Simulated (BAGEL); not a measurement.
**CASPT2(11,8)/cc-pVTZ (density fitting with cc-pvqz-jkfit) run of PO (SMILES O=[P])**

What is the vertical doublet–quartet gap of PO at CASPT2(11,8)/cc-pVTZ (density fitting with cc-pvqz-jkfit)? 

The results are computed with BAGEL 1.2.2.

2 further runs of the same task are left out: 2 set aside as unsound or not needed.

**What is known from experiment.**

Q: How long is the bond?
A: Ultraviolet spectroscopy gives an equilibrium length $r_e = 1.4759$ Å [6]. An older compiled distance is $147.4$ pm [5]. Another old value, $1.449$ Å [4], is too short: it disagrees with the rotational constant below, whereas $1.4759$ Å fits it.

Q: What is the rotational constant?
A: For $^{31}\mathrm{P}^{16}\mathrm{O}$ in its $X\,^2\Pi$ ground state, the compiled $B_e$ is $0.7337$ cm$^{-1}$ [1].

Q: How far is the ground state split?
A: The two components of $X\,^2\Pi$ lie $223.8$ cm$^{-1}$ apart, an old value read from the heads of electronic bands [8].

Q: How strongly does PO bind an electron?
A: Compiled electron affinities of the neutral radical are $1.092$ eV [3] and $1.11$ eV [2], the latter being the older value. Spin-orbit coupling lowers neutral PO by half the doublet splitting, so a calculation without it overestimates the affinity by roughly $0.01$ eV on this account.

Q: How strong is the bond?
A: The compiled bond energy is $141$ kcal/mol [7]. Zero-point vibration takes up roughly $2$ kcal/mol of the well depth, so a static calculation should give a larger figure than a dissociation energy counted from the lowest vibrational level.

Sources

[1] a printed reference work, on spectroscopic constants of diatomic molecules
[2] a printed reference work, on molecular dipole moments, polarizabilities and electron affinities
[3] a printed reference work, on electron affinities of atoms and small molecules
[4] a printed reference work, on dissociation energies and lengths of chemical bonds
[5] a printed reference work, on bond energies and lengths of gaseous monoxides
[6] a printed reference work, on gas-phase molecular structures of inorganic molecules
[7] a printed reference work, on lone pairs, electronegativity and diatomic bond energies
[8] a printed reference work, on spectroscopic constants of diatomic molecules

The runs below aren't set against these values.

## Step 1: The system as given

PO has 2 atoms, charge 0, and is taken as a doublet. SMILES: `O=[P]`. The coordinates come from a PBE0-D4/def2-TZVP relaxation.

Bond lengths: O1–P2 1.474 Å.

## Step 2: The energy at CASPT2(11,8)/cc-pVTZ (density fitting with cc-pvqz-jkfit)

The input, input.json:

```json
{ "bagel" : [

{
  "title" : "molecule",
  "basis" : "cc-pvtz.json",
  "df_basis" : "cc-pvqz-jkfit",
  "angstrom" : "true",
  "geometry" : [
    { "atom" : "O", "xyz" : [    0.000000,    0.000000,   -0.009450 ] },
    { "atom" : "P", "xyz" : [    0.000000,    0.000000,    1.464540 ] }
  ]
},
{ "title" : "hf", "charge" : 1 },
{ "title" : "casscf", "nstate" : 1, "nact" : 8, "nclosed" : 6, "charge" : 0, "nspin" : 1, "maxiter" : 200, "natocc" : "true" },
{ "title" : "print", "file" : "orbitals.molden", "orbitals" : "true" },
{ "title" : "smith", "method" : "caspt2", "ms" : "true", "xms" : "true", "sssr" : "true", "shift" : 0.0, "ncore" : 6 }

]}
```

The basis set cc-pVTZ is read from a file made from the Basis Set Exchange's data (not shown).

Run with:

```sh
$ BAGEL_NUM_THREADS=1 BAGEL input.json > input.out
```

The program printed:

```text
* using 1 threads per process

  ===============================================================
  ===============================================================

  *** Geometry ***

  { "atom" : "O", "xyz" : [      0.000000,      0.000000,     -0.017858 ] },
  { "atom" : "P", "xyz" : [      0.000000,      0.000000,      2.767579 ] },

  Number of auxiliary basis functions:      254

  Since a DF basis is specified, we compute 2- and 3-index integrals:
    o Being stored without compression. Storage requirement is 0.008 GB

  Number of basis functions:       64
  Number of electrons      :       23

    * METHOD: MOLECULE                             0.05

  *** RHF ***

  === Nuclear Repulsion ===
    43.0812049474

      * DIIS with orbital gradients will be used.

  === RHF iteration (cc-pvtz.json) ===
      0       -415.08409218          0.03383334           0.01
      1       -414.93177442          0.05112602           0.01
      2       -415.30965241          0.00236963           0.01
      3       -415.31121218          0.00057803           0.01
      4       -415.31130583          0.00013409           0.01
      5       -415.31130962          0.00000953           0.01
      6       -415.31130965          0.00000436           0.01
      7       -415.31130966          0.00000057           0.01
      8       -415.31130966          0.00000022           0.01
      9       -415.31130966          0.00000007           0.01
     10       -415.31130966          0.00000001           0.01
     11       -415.31130966          0.00000000           0.01
    * SCF iteration converged.

    * Permanent dipole moment:
           (   -0.000000,     0.000000,    -1.669681) a.u.

    * METHOD: HF                                   0.17

  ---------------------------
      CASSCF calculation
  ---------------------------

    * nstate   :      1
    * nclosed  :      6
    * nact     :      8
    * nvirt    :     50
  === CASSCF iteration (cc-pvtz.json) ===

    * Using the second-order algorithm

      0  0      -415.64022975     1.65e-02      0.03

      1  0      -415.68721089     3.73e-03      0.09

      2  0      -415.69739180     1.54e-03      0.08

      3  0      -415.69995331     5.51e-04      0.09

      4  0      -415.70056577     2.51e-04      0.09

      5  0      -415.70068334     1.67e-04      0.09

      6  0      -415.70070573     1.04e-04      0.09

      7  0      -415.70071033     5.83e-05      0.09

      8  0      -415.70071134     3.10e-05      0.10

      9  0      -415.70071158     1.59e-05      0.10

     10  0      -415.70071163     8.01e-06      0.10

     11  0      -415.70071164     3.98e-06      0.09

     12  0      -415.70071165     1.97e-06      0.10

     13  0      -415.70071165     9.67e-07      0.09

     14  0      -415.70071165     4.74e-07      0.09

     15  0      -415.70071165     2.32e-07      0.09

     16  0      -415.70071165     1.14e-07      0.09

     17  0      -415.70071165     5.56e-08      0.08

     18  0      -415.70071165     2.72e-08      0.08

     19  0      -415.70071165     1.33e-08      0.08

     20  0      -415.70071165     6.50e-09      0.08

    * Second-order optimization converged. *

     guess   0:   closed 11111...             open .....1..

  === FCI iteration ===

      0  0      -415.60710863     1.05e-02      0.00
      1  0      -415.68960994     4.06e-03      0.00
      2  0      -415.69915067     1.44e-03      0.00
      3  0      -415.70059911     3.76e-04      0.00
      4  0      -415.70069901     1.20e-04      0.00
      5  0      -415.70071028     3.82e-05      0.00
      6  0      -415.70071144     1.30e-05      0.00
      7  0      -415.70071163     4.32e-06      0.00
      8  0      -415.70071165     1.32e-06      0.00
      9  0      -415.70071165     3.60e-07      0.00
     10  0      -415.70071165     9.70e-08      0.00
     11  0      -415.70071165     2.86e-08      0.00
     12  0      -415.70071165     6.55e-09      0.00
     13  0      -415.70071165     1.56e-09      0.00
     14  0      -415.70071165     4.14e-10      0.00
     15  0      -415.70071165     1.14e-10      0.00
     16  0 *    -415.70071165     3.23e-11      0.00

     * ci vector, state   0, <S^2> = 0.7500
       22222a..     0.9707553403
       2222.a2.     0.1407738710
       22a2b2a.     0.0857411669
       22a2a2b.     0.0648786419
       222.2a.2     0.0639357810
       222baaba     0.0595530233
       222abaab     0.0590469743

    * METHOD: CASSCF                               1.84

    * METHOD: PRINT                                0.01

  === SMITH program ===

    * freezing 6 orbitals

    * Approximate memory requirement for SMITH calulation per MPI process:
      o Storage requirement for T-amplitude, lambda, and residual is 0.00 GB
      o Storage requirement for MO integrals is 0.00 GB
    * Calculating and saving rdm4f

    * Zeroth order energy : state  0       -7.5230420393

    * CASPT2 iteration is performed using redundant basis

      ---- iteration ----

        0    -0.27139669     0.01096576      0.08
        1    -0.27410070     0.00150298      0.09
        2    -0.27421454     0.00023396      0.08
        3    -0.27421618     0.00003363      0.09
        4    -0.27421624     0.00000571      0.09
        5    -0.27421624     0.00000084      0.09

      -------------------

    * CASPT2 energy : state  0     -415.9749278924
        reference weight              0.9202889744

    * METHOD: SMITH                                1.43

  ===============================================================
```

Run time: 3.9 s. Hardware: 1 thread of Arm Neoverse V1, shared host.

## Step 3: The quartet

The input, calc.json:

```json
{ "bagel": [

{
  "title": "molecule",
  "basis": "cc-pvtz.json",
  "df_basis": "cc-pvqz-jkfit",
  "angstrom": true,
  "geometry": [
    { "atom": "O", "xyz": [       0.000000,       0.000000,      -0.009450 ] },
    { "atom": "P", "xyz": [       0.000000,       0.000000,       1.464540 ] }
  ]
},

{ "title": "hf", "charge": 1 },

{ "title": "casscf", "nstate": 1, "nact": 8, "nclosed": 6, "nspin": 3, "maxiter": 200, "natocc": true },

{ "title": "print", "file": "orbitals.molden", "orbitals": true },

{ "title": "smith", "method": "caspt2", "ms": true, "xms": true, "sssr": true, "shift": 0.0, "ncore": 6 }

]}
```

The basis set cc-pVTZ is read from a file made from the Basis Set Exchange's data (not shown).

Run with:

```sh
$ BAGEL_NUM_THREADS=1 BAGEL calc.json > calc.out
```

The program printed:

```text
* using 1 threads per process

  ===============================================================
  ===============================================================

  *** Geometry ***

  { "atom" : "O", "xyz" : [      0.000000,      0.000000,     -0.017858 ] },
  { "atom" : "P", "xyz" : [      0.000000,      0.000000,      2.767579 ] },

  Number of auxiliary basis functions:      254

  Since a DF basis is specified, we compute 2- and 3-index integrals:
    o Being stored without compression. Storage requirement is 0.008 GB

  Number of basis functions:       64
  Number of electrons      :       23

    * METHOD: MOLECULE                             0.05

  *** RHF ***

  === Nuclear Repulsion ===
    43.0812049474

      * DIIS with orbital gradients will be used.

  === RHF iteration (cc-pvtz.json) ===
      0       -415.08409218          0.03383334           0.01
      1       -414.93177442          0.05112602           0.03
      2       -415.30965241          0.00236963           0.03
      3       -415.31121218          0.00057803           0.03
      4       -415.31130583          0.00013409           0.01
      5       -415.31130962          0.00000953           0.01
      6       -415.31130965          0.00000436           0.01
      7       -415.31130966          0.00000057           0.01
      8       -415.31130966          0.00000022           0.04
      9       -415.31130966          0.00000007           0.01
     10       -415.31130966          0.00000001           0.01
     11       -415.31130966          0.00000000           0.01
    * SCF iteration converged.

    * Permanent dipole moment:
           (   -0.000000,     0.000000,    -1.669681) a.u.

    * METHOD: HF                                   0.28

  ---------------------------
      CASSCF calculation
  ---------------------------

    * nstate   :      1
    * nclosed  :      6
    * nact     :      8
    * nvirt    :     50
  === CASSCF iteration (cc-pvtz.json) ===

    * Using the second-order algorithm

      0  0      -415.49029279     1.36e-02      0.02

      1  0      -415.52037499     2.45e-03      0.09

      2  0      -415.52613167     7.26e-04      0.08

      3  0      -415.52681067     2.13e-04      0.08

      4  0      -415.52690521     1.07e-04      0.08

      5  0      -415.52692001     6.24e-05      0.08

      6  0      -415.52692266     3.52e-05      0.09

      7  0      -415.52692321     1.93e-05      0.08

      8  0      -415.52692333     1.04e-05      0.08

      9  0      -415.52692336     5.60e-06      0.08

     10  0      -415.52692337     2.98e-06      0.08

     11  0      -415.52692337     1.58e-06      0.08

     12  0      -415.52692337     8.33e-07      0.08

     13  0      -415.52692337     4.38e-07      0.08

     14  0      -415.52692337     2.30e-07      0.08

     15  0      -415.52692337     1.20e-07      0.08

     16  0      -415.52692337     6.28e-08      0.07

     17  0      -415.52692337     3.28e-08      0.07

     18  0      -415.52692337     1.71e-08      0.07

     19  0      -415.52692337     8.89e-09      0.07

    * Second-order optimization converged. *

     guess   0:   closed 1111....             open ....111.

  === FCI iteration ===

      0  0      -415.47568801     1.18e-02      0.00
      1  0      -415.52067355     4.55e-03      0.00
      2  0      -415.52612867     1.32e-03      0.00
      3  0      -415.52683299     4.67e-04      0.00
      4  0      -415.52691474     1.38e-04      0.00
      5  0      -415.52692248     4.30e-05      0.00
      6  0      -415.52692325     1.72e-05      0.00
      7  0      -415.52692335     7.29e-06      0.00
      8  0      -415.52692337     2.66e-06      0.00
      9  0      -415.52692337     8.16e-07      0.00
     10  0      -415.52692337     1.84e-07      0.00
     11  0      -415.52692337     4.63e-08      0.00
     12  0      -415.52692337     1.01e-08      0.00
     13  0      -415.52692337     2.70e-09      0.00
     14  0      -415.52692337     6.55e-10      0.00
     15  0      -415.52692337     1.54e-10      0.00
     16  0 *    -415.52692337     6.05e-11      0.00

     * ci vector, state   0, <S^2> = 3.7500
       2222aaa.    -0.9792299111
       22aa22a.     0.0894536620
       2a2a2a2.    -0.0894536620
       222abaaa    -0.0804261474
       2aa2a22.    -0.0524656935

    * METHOD: CASSCF                               1.56

    * METHOD: PRINT                                0.01

  === SMITH program ===

    * freezing 6 orbitals

    * Approximate memory requirement for SMITH calulation per MPI process:
      o Storage requirement for T-amplitude, lambda, and residual is 0.00 GB
      o Storage requirement for MO integrals is 0.00 GB
    * Calculating and saving rdm4f

    * Zeroth order energy : state  0       -6.9683912985

    * CASPT2 iteration is performed using redundant basis

      ---- iteration ----

        0    -0.30099501     0.00670974      0.09
        1    -0.30217958     0.00072755      0.09
        2    -0.30222064     0.00011611      0.09
        3    -0.30222134     0.00001436      0.09
        4    -0.30222136     0.00000265      0.09
        5    -0.30222136     0.00000032      0.09

      -------------------

    * CASPT2 energy : state  0     -415.8291447310
        reference weight              0.9054251628

    * METHOD: SMITH                                1.28

  ===============================================================
```

Run time: 3.3 s. Hardware: 1 thread of Arm Neoverse V1, shared host.

## Step 4: Results

Level: CASPT2(11,8)/cc-pVTZ (density fitting with cc-pvqz-jkfit), 6 core orbitals frozen.

```
                                        quantity          value
                           doublet: total energy  -415.97493 Eh
                           quartet: total energy  -415.82914 Eh
vertical energy of the quartet above the doublet       3.967 eV
```

At this shape the quartet lies 3.97 eV (91 kcal/mol) above the doublet.
